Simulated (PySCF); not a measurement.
# trichlorogallium (GaCl3): NMR shifts and spin-spin couplings

Wanted: the NMR shifts and spin-spin couplings of trichlorogallium (GaCl3) (`[Cl][Ga]([Cl])[Cl]`), by calculation.

The runs use PySCF 2.14.0, with density-fitted response routines of our own; the level of theory stands in each step. All values are computed, except where a source is named. Atoms count from 0, in the outputs and in this text.

## 1. Starting geometry

4 atoms, charge 0, multiplicity 1; geometry from: GFN2-xTB.

Bonds of the start (Å): Cl0–Ga1 2.09, Ga1–Cl2 2.09, Ga1–Cl3 2.09.

## 2. Shielding tensors: PBE0/pcSseg-1

The job: settings as JSON, then the geometry in Å.

```
{"job": {"kind": "nmr", "xc": "PBE0", "basis": "pcSseg-1"}, "charge": 0, "multiplicity": 1}
Cl    -1.328186    -1.610089    -0.032680
Ga     0.001665     0.000607    -0.005519
Cl     2.062047    -0.344949     0.007257
Cl    -0.725292     1.959203     0.008088
```

Level: GIAO PBE0/pcSseg-1 NMR shielding, non-relativistic, gas phase.

**Question.** This job is followed by: B3LYP/pcJ-1 Ga:pcSseg-1 indirect spin-spin coupling, non-relativistic, gas phase. What will the session give for the following? 35Cl shifts against HCl (PBE0/pcSseg-1, means over atoms taken as alike); shieldings of Ga (PBE0/pcSseg-1); property runs in this session.

As calculated:

| quantity | value |
| --- | --- |
| 35Cl shifts against HCl (PBE0/pcSseg-1, means over atoms taken as alike) | 88 ppm |
| shieldings of Ga (PBE0/pcSseg-1) | Ga1 1341.8 ppm |
| property runs in this session | 2, of which 1 failed and 0 gave unsound results |

At PBE0/pcSseg-1: The largest span, 375 ppm, is at Ga1, where the paramagnetic term is -1298 ppm. Spin-orbit coupling is left out, which matters for shieldings and couplings at and beside the heavy atoms.

**Sources of the measured values.**

**Q: Which species do the values describe?**
A: They describe the GaCl$_3$ monomer in the gas, a planar molecule of $D_{3h}$ symmetry [2]. The vapour can also hold the chlorine-bridged dimer Ga$_2$Cl$_6$, whose bond lengths and frequencies are different and should not be compared with these.

**Q: How long is the Ga–Cl bond?**
A: Gas electron diffraction gives $2.110$ Å, a compiled value [2]. Vibrational averaging makes a diffraction distance of this kind slightly longer than the equilibrium bond length, and the more so in a hot vapour, so a calculated equilibrium length should come out somewhat shorter.

**Q: What are the vibrational frequencies?**
A: Compiled values for the gaseous monomer are $382\ \mathrm{cm^{-1}}$ for $\nu_1$ ($A_1'$), $145\ \mathrm{cm^{-1}}$ for $\nu_2$ ($A_2''$), $450\ \mathrm{cm^{-1}}$ for $\nu_3$ ($E'$) and $128\ \mathrm{cm^{-1}}$ for $\nu_4$ ($E'$) [3]. All four are old values, and that for $\nu_3$ appears to be rounded, so it is the loosest guide of the set. They are observed frequencies, not harmonic ones.

**Q: What does photoelectron spectroscopy show?**
A: Six bands are listed for the gas, with positions that are vertical ionisation energies. Four are assigned to chlorine $\pi$ orbitals, at $11.96$, $12.30$, $12.44$ and $13.20$ eV, and two to $\sigma$ bonding orbitals, at $13.96$ and $16.44$ eV [1]. The second and third bands lie only $0.14$ eV apart, so their order is a delicate matter for a calculation.

**Q: How closely should a calculation match these numbers?**
A: As compiled values, they suit a check of the general structure, the order of the modes and the pattern of ionisation energies, rather than a fine test of method.

Sources

[1] a printed reference work, on photoelectron spectra of gaseous metal halides and oxides
[2] a printed reference work, on gas-phase structures of small inorganic molecules
[3] a printed reference work, on vibrational frequencies of planar XY3 molecules and ions
